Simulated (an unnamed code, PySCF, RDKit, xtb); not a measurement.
**Isomers of VF5, a sample narrowed down**

Which of a sample of isomers of VF5 is the most stable in the gas at 298.15 K, and what are its properties? The sample is small against all isomers, and the most stable one of this formula need not be in it. One structure proposed beforehand is put among the starts (marked given), to see whether the search confirms or beats it.

The funnel: GFN2-xTB relaxations, single points with a density functional, relaxations at PBE0-D4/def2-SVP, harmonic vibrations, and a last energy at a higher level. All values are calculated.

1 further run of the same task is left out (set aside as unsound or not needed).

### Step 1. Drawing up candidates

Isomers were drawn by moving bonds and hydrogen atoms under normal valences; this is a sample, not all of them. O–O, O–halogen and N–halogen bonds and N–N–N chains are not drawn. That gives 1 candidate.

```csv
label,SMILES,spin
c303,[F][V]([F])([F])([F])[F],singlet
```

Candidates are built by distance geometry, with a force field where one applies, in up to four conformers (letters a to d). 6 more come from a given structure, shaken or with two atoms exchanged.

### Step 2. Cheap relaxation of all starts

All 9 starts are relaxed the same way. One of them, c866 (given structure shaken), in full:

start.xyz reads:

```xyz
6
c866
F     -0.694163    -1.325364     1.506350
F      1.540181    -0.463245    -0.390895
F     -0.932053     0.193770    -0.814864
F      0.964309     1.237994    -0.836437
F     -0.055497     0.824113     1.229317
V      0.397781    -0.354635     0.496389
```

The run is started by

```console
$ xtb start.xyz --gfn 2 --opt
```

Log, cut to the lines that bear on the results:

```text
* xtb version 6.7.1
[...]
          :  # basis functions                  30          :
[...]
          :  # electrons                        40          :
[...]
          :  Hamiltonian                  GFN2-xTB          :
[...]
          :  net charge                          0          :
          :  unpaired electrons                  0          :
[...]
   *** convergence criteria satisfied after 43 iterations ***
[...]
   *** GEOMETRY OPTIMIZATION CONVERGED AFTER 21 ITERATIONS ***
[...]
   *** convergence criteria satisfied after 3 iterations ***
[...]
         ::                     SUMMARY                     ::
         :::::::::::::::::::::::::::::::::::::::::::::::::::::
         :: total energy             -25.835159696559 Eh    ::
         :: gradient norm              0.000944150255 Eh/a0 ::
         :: HOMO-LUMO gap              3.805418468303 eV    ::
         ::.................................................::
         :: SCC energy               -25.881780195081 Eh    ::
         :: -> isotropic ES            0.069616039784 Eh    ::
         :: -> anisotropic ES         -0.000211167608 Eh    ::
         :: -> anisotropic XC         -0.000095769645 Eh    ::
         :: -> dispersion             -0.002596173263 Eh    ::
         :: repulsion energy           0.046620498522 Eh    ::
         :: add. restraining           0.000000000000 Eh    ::
         :: total charge              -0.000000000000 e     ::
         :::::::::::::::::::::::::::::::::::::::::::::::::::::
[...]
        20        2.0000           -0.5636693             -15.3382 (HOMO)
        21                         -0.4238228             -11.5328 (LUMO)
[...]
     #   Z          covCN         q      C6AA      α(0)
     1   9 F        0.675    -0.155    10.794     3.878
     2   9 F        0.675    -0.137    10.623     3.848
     3   9 F        0.675    -0.135    10.605     3.844
     4   9 F        0.675    -0.155    10.794     3.879
     5   9 F        0.675    -0.136    10.608     3.845
     6  23 V        3.373     0.717   113.327    19.222
[...]
     #   Z sym  total        # sym  WBO       # sym  WBO       # sym  WBO
 ---------------------------------------------------------------------------
     1   9 F    1.475 --     6 V    1.236
     2   9 F    1.503 --     6 V    1.289
     3   9 F    1.506 --     6 V    1.292
     4   9 F    1.475 --     6 V    1.236
     5   9 F    1.505 --     6 V    1.291
     6  23 V    6.344 --     3 F    1.292     5 F    1.291     2 F    1.289
                             1 F    1.236     4 F    1.236
 ---------------------------------------------------------------------------
[...]
molecular dipole:
                 x           y           z       tot (Debye)
 q only:       -0.001      -0.000      -0.000
   full:        0.006      -0.005      -0.001       0.021
molecular quadrupole (traceless):
[...]
          | TOTAL ENERGY              -25.835159696559 Eh   |
          | GRADIENT NORM               0.000944150255 Eh/α |
          | HOMO-LUMO GAP               3.805418468303 eV   |
           -------------------------------------------------
[...]
```

### Step 3. Distinct minima at GFN2-xTB

8 of the 9 relaxations converged; 7 ended on a minimum already found. 1 distinct structure remains:

| label | start | SMILES after | spin | energy (kcal/mol) |
| --- | --- | --- | --- | --- |
| c417 | altered | [F][V]([F])([F])([F])[F] | singlet | 0.0 |

### Step 4. Second filter: single points

A choice of the minima (the low ones first, few conformers of a pattern, up to a cap) and the lowest that fell apart get a single point at r2SCAN-D4/def2-SVP on the tight-binding geometry, and one at HF/STO-3G for comparison. The lowest singlets are also tried as triplets at the same geometry (label ending in t). The first, c417:

input.yaml reads:

```yaml
crystal:
  periodic: [false, false, false]
  atoms:
    - symbol: F
      position_ang: [-0.663797, -1.220672, 0.919583]
    - symbol: F
      position_ang: [1.503952, -0.901555, 0.127461]
    - symbol: F
      position_ang: [-0.953847, -0.477610, -1.267940]
    - symbol: F
      position_ang: [0.801551, 1.024438, -0.978174]
    - symbol: F
      position_ang: [-0.335627, 1.080947, 1.053450]
    - symbol: V
      position_ang: [0.069268, -0.098771, -0.029795]
basis:
  gaussian:
    orbitals: def2-SVP
hamiltonian:
  xc: r2scan
  dispersion: d4
scf:
  lower_state_search: off
output: {orbitals: {seedname: orbitals}}
```

The run is started by

```console
$ dft run input.yaml --threads 2 --pin off --max-ram 5220MiB --events-out events.jsonl --progress --plain --runs-dir runs
```

Log, cut to the lines that bear on the results:

```text
Warning: RAYON_NUM_THREADS=2 ignored (pool sized by the plan → 2); use --threads N
Functional definition: r2SCAN
  name "r2SCAN"
[...]
1122 factors; their error is unknown
[...]
mean field -39257.26734256 eV, -1442.6779653076 hartree, gradient 1.9e-6 eV, S^2 0.000000; 0 other end points of the search recorded, 0 dependent functions left out
reference -39257.26738983 eV, -1442.6779670449 hartree; 34, 34 occupied and 67, 67 virtual orbitals, 1122 factors
Total energy: -39257.29211849 eV, -1442.6788758062 hartree
Checks for a lower state left out: stability, starts, cluster_reference, orbital_swaps, neighbouring_geometries, increment
```

Run time: 1.4 s. Hardware: 2 threads of Intel Xeon Platinum 8488C (Sapphire Rapids), shared host.

Relative energies in kcal/mol, each column from its lowest structure that stays in one piece:

```
label                    SMILES     spin  GFN2-xTB  HF/STO-3G  r2SCAN-D4/def2-SVP
 c417  [F][V]([F])([F])([F])[F]  singlet       0.0        0.0                 0.0
c417t  [F][V]([F])([F])([F])[F]  triplet         –          –               105.1
```

### Step 5. Relaxing the best candidates

2 candidates are relaxed at PBE0-D4/def2-SVP (chosen among the lowest in one piece, with other spins of them). The first, c417:

input.yaml reads:

```yaml
crystal:
  periodic: [false, false, false]
  atoms:
    - {symbol: F, position_ang: [-0.663797, -1.220672, 0.919583]}
    - {symbol: F, position_ang: [1.503952, -0.901555, 0.127461]}
    - {symbol: F, position_ang: [-0.953847, -0.477610, -1.267940]}
    - {symbol: F, position_ang: [0.801551, 1.024438, -0.978174]}
    - {symbol: F, position_ang: [-0.335627, 1.080947, 1.053450]}
    - {symbol: V, position_ang: [0.069268, -0.098771, -0.029795]}
basis:
  gaussian: {orbitals: def2-SVP}
hamiltonian: {xc: {name: PBE0}, dispersion: d4}
scf: {lower_state_search: "off"}
relax: {f_tol: 0.003}
```

The run is started by

```console
$ dft run input.yaml --threads 2 --pin off --max-ram 5220MiB --events-out events.jsonl --progress --plain --runs-dir runs
```

Log, cut to the lines that bear on the results:

```text
Warning: RAYON_NUM_THREADS=2 ignored (pool sized by the plan → 2); use --threads N
[...]
Functional definition: PBE0
  name "PBE0"
[...]
1087 factors; integrals over basis functions are off by at most 8.0e-5 eV
[...]
mean field -39243.48157186 eV, -1442.1713475788 hartree, gradient 6.3e-6 eV, S^2 0.000000; 0 other end points of the search recorded, 0 dependent functions left out
[...]
reference -39243.48165203 eV, -1442.1713505250 hartree; 34, 34 occupied and 67, 67 virtual orbitals, 1087 factors
relax step   1: F+E_penalty+E_count = -39243.56994460 eV  Δ(F+E_penalty+E_count) = +0.000e0 eV  max|allowed force component| = 2.395e0 eV/Å  Δτ_max = 0.0000 Å  (17 SCF iters, accepted)
[...]
relax step   4: F+E_penalty+E_count = -39243.91157858 eV  Δ(F+E_penalty+E_count) = -1.008e-3 eV  max|allowed force component| = 4.905e-3 eV/Å  Δτ_max = 0.0058 Å  (26 SCF iters, accepted)
[...]
relax step   5: F+E_penalty+E_count = -39243.91158295 eV  Δ(F+E_penalty+E_count) = -4.367e-6 eV  max|allowed force component| = 7.854e-5 eV/Å  Δτ_max = 0.0013 Å  (16 SCF iters, accepted)
Total energy: -39243.91166240 eV, -1442.1871531143 hartree
Atom 0 at    -0.697322    -1.275000     0.964894 Å, force     0.000070    -0.000028    -0.000027 eV/Å
Atom 1 at     1.533533    -0.918330     0.130915 Å, force     0.000049    -0.000007     0.000010 eV/Å
Atom 2 at    -0.976505    -0.483267    -1.292147 Å, force    -0.000051     0.000079     0.000054 eV/Å
Atom 3 at     0.837647     1.077382    -1.023357 Å, force     0.000055    -0.000073     0.000005 eV/Å
Atom 4 at    -0.346107     1.104866     1.073517 Å, force    -0.000077     0.000009    -0.000045 eV/Å
Atom 5 at     0.070254    -0.098874    -0.029237 Å, force    -0.000046     0.000020     0.000003 eV/Å
Dipole moment:     0.000036    -0.000025    -0.000004 e Å
Checks for a lower state left out: stability, starts, cluster_reference, orbital_swaps, neighbouring_geometries, increment
```

Wall time 9.6 s (2 threads of Intel Xeon Platinum 8488C (Sapphire Rapids), shared host).

Energy change by step (eV): 0.0000, -0.2892, -0.3406, -0.3416, -0.3416.

After the run. Bond lengths: F1–V6 1.721 Å, F2–V6 1.685 Å, F3–V6 1.685 Å, F4–V6 1.721 Å, F5–V6 1.685 Å. Angles: F1–V6–F2 90.0°, F1–V6–F3 90.0°, F1–V6–F4 180.0°, F1–V6–F5 90.0°, F2–V6–F3 120.0°, F2–V6–F4 90.0°, F2–V6–F5 120.0°, F3–V6–F4 90.0°, F3–V6–F5 120.0°, F4–V6–F5 90.0°.

### Step 6. The relaxed candidates

```
label     spin  r2SCAN-D4/def2-SVP (kcal/mol)  PBE0-D4/def2-SVP, relaxed (kcal/mol)     time
 c417  singlet                            0.0                                   0.0    9.6 s
c417t  triplet                          105.1                                  50.1  4.1 min
```

c417: Bond lengths: F1–V6 1.721 Å, F2–V6 1.685 Å, F3–V6 1.685 Å, F4–V6 1.721 Å, F5–V6 1.685 Å. Angles: F1–V6–F2 90.0°, F1–V6–F3 90.0°, F1–V6–F4 180.0°, F1–V6–F5 90.0°, F2–V6–F3 120.0°, F2–V6–F4 90.0°, F2–V6–F5 120.0°, F3–V6–F4 90.0°, F3–V6–F5 120.0°, F4–V6–F5 90.0°.

c417t: Bond lengths: F1–V6 1.702 Å, F2–V6 1.697 Å, F3–V6 1.697 Å, F4–V6 2.095 Å, F5–V6 1.801 Å. Angles: F1–V6–F2 106.4°, F1–V6–F3 106.4°, F1–V6–F4 152.9°, F1–V6–F5 93.1°, F2–V6–F3 104.3°, F2–V6–F4 89.8°, F2–V6–F5 121.9°, F3–V6–F4 89.8°, F3–V6–F5 121.9°, F4–V6–F5 59.8°.

### Step 7. Are they minima? Harmonic frequencies

The lowest few in one piece go on as finalists. Harmonic vibrations at PBE0-D4/def2-SVP test each finalist and give the zero-point energy and the thermal terms. The first, c417:

input.yaml reads:

```yaml
crystal:
  periodic: [false, false, false]
  atoms:
    - {symbol: F, position_ang: [-0.697322, -1.275000, 0.964894]}
    - {symbol: F, position_ang: [1.533533, -0.918330, 0.130915]}
    - {symbol: F, position_ang: [-0.976505, -0.483267, -1.292147]}
    - {symbol: F, position_ang: [0.837647, 1.077382, -1.023357]}
    - {symbol: F, position_ang: [-0.346107, 1.104866, 1.073517]}
    - {symbol: V, position_ang: [0.070254, -0.098874, -0.029237]}
basis:
  gaussian:
    orbitals: def2-SVP
hamiltonian:
  xc: pbe0
  dispersion: d4
scf:
  lower_state_search: off
phonons: {}
```

The run is started by

```console
$ dft run input.yaml --threads 2 --pin off --max-ram 5220MiB --events-out events.jsonl --progress --plain --runs-dir runs
```

Log, cut to the lines that bear on the results:

```text
Warning: RAYON_NUM_THREADS=2 ignored (pool sized by the plan → 2); use --threads N
Functional definition: PBE0
  name "PBE0"
[...]
1087 factors; integrals over basis functions are off by at most 1.0e-4 eV
[...]
mean field -39243.82484320 eV, -1442.1839625676 hartree, gradient 4.8e-6 eV, S^2 0.000000; 0 other end points of the search recorded, 0 dependent functions left out
[...]
reference -39243.82492264 eV, -1442.1839654871 hartree; 34, 34 occupied and 67, 67 virtual orbitals, 1087 factors
[...]
1087 factors; integrals over basis functions are off by at most 1.0e-4 eV
mean field -39243.82481075 eV, -1442.1839613754 hartree, gradient 9.3e-7 eV, S^2 0.000000; 0 other end points of the search recorded, 0 dependent functions left out
[...]
reference -39243.82489021 eV, -1442.1839642953 hartree; 34, 34 occupied and 67, 67 virtual orbitals, 1087 factors
[...]
reference -39243.82474659 eV, -1442.1839590174 hartree; 34, 34 occupied and 67, 67 virtual orbitals, 1087 factors
Total energy: -39243.91166265 eV, -1442.1871531237 hartree
Atom 0 at    -0.697322    -1.275000     0.964894 Å, force     0.000074    -0.000035    -0.000023 eV/Å
Atom 1 at     1.533533    -0.918330     0.130915 Å, force     0.000046    -0.000015     0.000018 eV/Å
Atom 2 at    -0.976505    -0.483267    -1.292147 Å, force    -0.000040     0.000081     0.000065 eV/Å
Atom 3 at     0.837647     1.077382    -1.023357 Å, force     0.000054    -0.000066     0.000002 eV/Å
Atom 4 at    -0.346107     1.104866     1.073517 Å, force    -0.000071     0.000003    -0.000051 eV/Å
Atom 5 at     0.070254    -0.098874    -0.029237 Å, force    -0.000062     0.000032    -0.000010 eV/Å
Dipole moment:     0.000037    -0.000026    -0.000003 e Å
Vibrations: 115.36 115.45 289.37 289.37 350.90 359.71 359.77 637.44 766.36 796.91 852.40 852.45 cm⁻¹, zero-point energy 0.358656 eV
Checks for a lower state left out: stability, starts, cluster_reference, orbital_swaps, neighbouring_geometries, increment
```

Run time: 44 s. Hardware: 2 threads of Intel Xeon Platinum 8488C (Sapphire Rapids), shared host.

### Step 8. Zero-point energy and free-energy terms

At 298.15 K and 1 atm, ideal gas, rigid rotor and harmonic oscillator:

```
label                    SMILES     spin  point group  lowest mode (cm⁻¹)  zero-point (kcal/mol)  G − E (kcal/mol)
 c417  [F][V]([F])([F])([F])[F]  singlet          D3h                 115                    8.3             -10.3
c417t  [F][V]([F])([F])([F])[F]  triplet           Cs                  92                    6.8             -14.4
```

### Step 9. The final energy

Single points at CCSD(T)/def2-SVP + MP2/def2-TZVPP - MP2/def2-SVP on the refined geometries decide the order.

c417, CCSD(T)/def2-SVP:

Edit input.yaml of step 7 so:

```diff
@@ -12,7 +12,4 @@
     orbitals: def2-SVP
-hamiltonian:
-  xc: pbe0
-  dispersion: d4
-scf:
-  lower_state_search: off
-phonons: {}
+correlation:
+  method: ccsd_t
+  frozen_orbitals: {V: 5, F: 1}
```

The run is started by

```console
$ dft run input.yaml --threads 2 --pin off --max-ram 5220MiB --events-out events.jsonl --progress --plain --runs-dir runs
```

Log, cut to the lines that bear on the results:

```text
Warning: RAYON_NUM_THREADS=2 ignored (pool sized by the plan → 2); use --threads N
Functional definition: HF
  name "HF"
[...]
992 factors; integrals over basis functions are off by at most 1.6e-3 eV
[...]
mean field -39171.25976053 eV, -1439.5172449661 hartree, gradient 6.0e-6 eV, S^2 0.000000; 0 other end points of the search recorded, 0 dependent functions left out
10 core orbitals not correlated: weight in the atoms' cores, before any rotation towards them, 1.000 or more for the frozen orbitals, at most 0.000 for the correlated occupied ones
reference -39171.25976053 eV, -1439.5172449661 hartree; 24, 24 occupied and 67, 67 virtual orbitals, 992 factors
second order -38.99125846 eV of doubles, -0.00000000 eV of singles
cycle   1  -33.47789523 eV  change     5.5e0 eV  update   4.5e-1
[...]
cycle  15  -36.93073524 eV  change    2.3e-5 eV  update   1.1e-5
perturbative correction -2.03991861 eV, -0.0749656262 hartree
Total energy: -39210.23041439 eV, -1440.9493900800 hartree
```

It took 14 s on 2 threads of Intel Xeon Platinum 8488C (Sapphire Rapids), shared host.

### Step 10. c417 at MP2/def2-TZVPP

Edit input.yaml of step 9 so:

```diff
@@ -10,6 +10,3 @@
 basis:
-  gaussian:
-    orbitals: def2-SVP
-correlation:
-  method: ccsd_t
-  frozen_orbitals: {V: 5, F: 1}
+  gaussian: {orbitals: def2-TZVPP}
+correlation: {method: mp2, frozen_orbitals: {V: 5, F: 1}}
```

The run is started by

```console
$ dft run input.yaml --threads 2 --pin off --max-ram 5220MiB --events-out events.jsonl --progress --plain --runs-dir runs
```

Log:

```text
Warning: RAYON_NUM_THREADS=2 ignored (pool sized by the plan → 2); use --threads N
Functional definition: HF
  name "HF"
  exchange = exact_x
  correlation = 0
1509 factors; integrals over basis functions are off by at most 1.1e-3 eV
mean field evaluation 1: about -39177.6028 eV, gradient 9.8e1 eV
mean field evaluation 2: about -39177.7996 eV, gradient 9.9e1 eV
mean field evaluation 4: about -39193.0548 eV, gradient 1.7e1 eV
mean field evaluation 8: about -39193.4962 eV, gradient 1.6e0 eV
mean field evaluation 16: about -39193.5102 eV, gradient 2.8e-6 eV
mean field -39193.51017691 eV, -1440.3349326861 hartree, gradient 2.7e-6 eV, S^2 0.000000; 0 other end points of the search recorded, 0 dependent functions left out
10 core orbitals not correlated: weight in the atoms' cores, before any rotation towards them, 1.000 or more for the frozen orbitals, at most 0.000 for the correlated occupied ones
reference -39193.51017691 eV, -1440.3349326861 hartree; 24, 24 occupied and 185, 185 virtual orbitals, 1509 factors
second order -51.06329449 eV of doubles, -0.00000000 eV of singles
Total energy: -39244.57347139 eV, -1442.2114741464 hartree
```

Wall time 6.3 s (2 threads of Intel Xeon Platinum 8488C (Sapphire Rapids), shared host).

### Step 11. c417t at CCSD(T)/def2-SVP

input.yaml reads:

```yaml
crystal:
  periodic: [false, false, false]
  atoms:
    - {symbol: F, position_ang: [-0.824687, -1.218482, 1.235062]}
    - {symbol: F, position_ang: [1.503656, -1.075063, -0.167263]}
    - {symbol: F, position_ang: [-0.822016, -0.634442, -1.423423]}
    - {symbol: F, position_ang: [0.764763, 1.439992, -0.775375]}
    - {symbol: F, position_ang: [-0.192154, 1.225599, 0.921218]}
    - {symbol: V, position_ang: [-0.008062, -0.330827, 0.034365]}
basis:
  gaussian: {orbitals: def2-SVP}
magnetization: {spin_polarized: true, initial_magnetization: 2}
correlation: {method: ccsd_t, frozen_orbitals: {V: 5, F: 1}}
scf: {omitted_lower_state_checks: [cluster_reference]}
```

The run is started by

```console
$ dft run input.yaml --threads 2 --pin off --max-ram 5220MiB --events-out events.jsonl --progress --plain --runs-dir runs
```

Log, cut to the lines that bear on the results:

```text
Warning: RAYON_NUM_THREADS=2 ignored (pool sized by the plan → 2); use --threads N
Functional definition: HF
  name "HF"
[...]
988 factors; integrals over basis functions are off by at most 9.3e-4 eV
[...]
mean field -39172.85695938 eV, -1439.5759409409 hartree, gradient 8.6e-6 eV, S^2 2.012257; 10 other end points of the search recorded, 0 dependent functions left out
10 core orbitals not correlated: weight in the atoms' cores, before any rotation towards them, 1.000 or more for the frozen orbitals, at most 0.000 for the correlated occupied ones
reference -39172.85695938 eV, -1439.5759409409 hartree; 25, 23 occupied and 66, 68 virtual orbitals, 988 factors
second order -33.74429437 eV of doubles, -0.00000000 eV of singles
cycle   1  -32.06167353 eV  change     1.7e0 eV  update   2.9e-1
[...]
cycle  19  -33.91914506 eV  change    4.4e-5 eV  update   2.5e-5
perturbative correction -1.23050164 eV, -0.0452201011 hartree
Total energy: -39208.00660608 eV, -1440.8676666319 hartree
Checks for a lower state left out: cluster_reference
```

Wall time 91 s (2 threads of Intel Xeon Platinum 8488C (Sapphire Rapids), shared host); peak memory 1.2 GiB.

### Step 12. The ranking

Energies in kcal/mol from c417; G adds the thermal terms to the CCSD(T)/def2-SVP + MP2/def2-TZVPP - MP2/def2-SVP energy. The columns left of the relaxed level are at the tight-binding geometries.

```
label                    SMILES     spin  r2SCAN-D4/def2-SVP  PBE0-D4/def2-SVP  HF/def2-SVP  MP2/def2-SVP  CCSD(T)/def2-SVP + MP2/def2-TZVPP - MP2/def2-SVP     G  share at equilibrium     T1
 c417  [F][V]([F])([F])([F])[F]  singlet                 0.0               0.0          0.0           0.0                                               0.0   0.0               100.0 %  0.028
c417t  [F][V]([F])([F])([F])[F]  triplet               105.1              50.1        -36.8          84.2                                              57.9  53.8               < 0.1 %  0.031
```

Lowest found: c417, `[F][V]([F])([F])([F])[F]`, a singlet of point group D3h. Bond lengths: F1–V6 1.721 Å, F2–V6 1.685 Å, F3–V6 1.685 Å, F4–V6 1.721 Å, F5–V6 1.685 Å. Angles: F1–V6–F2 90.0°, F1–V6–F3 90.0°, F1–V6–F4 180.0°, F1–V6–F5 90.0°, F2–V6–F3 120.0°, F2–V6–F4 90.0°, F2–V6–F5 120.0°, F3–V6–F4 90.0°, F3–V6–F5 120.0°, F4–V6–F5 90.0°.

```xyz
6

F    -0.6973   -1.2750    0.9649
F     1.5335   -0.9183    0.1309
F    -0.9765   -0.4833   -1.2921
F     0.8376    1.0774   -1.0234
F    -0.3461    1.1049    1.0735
V     0.0703   -0.0989   -0.0292
```

[end of part 1 of 2]
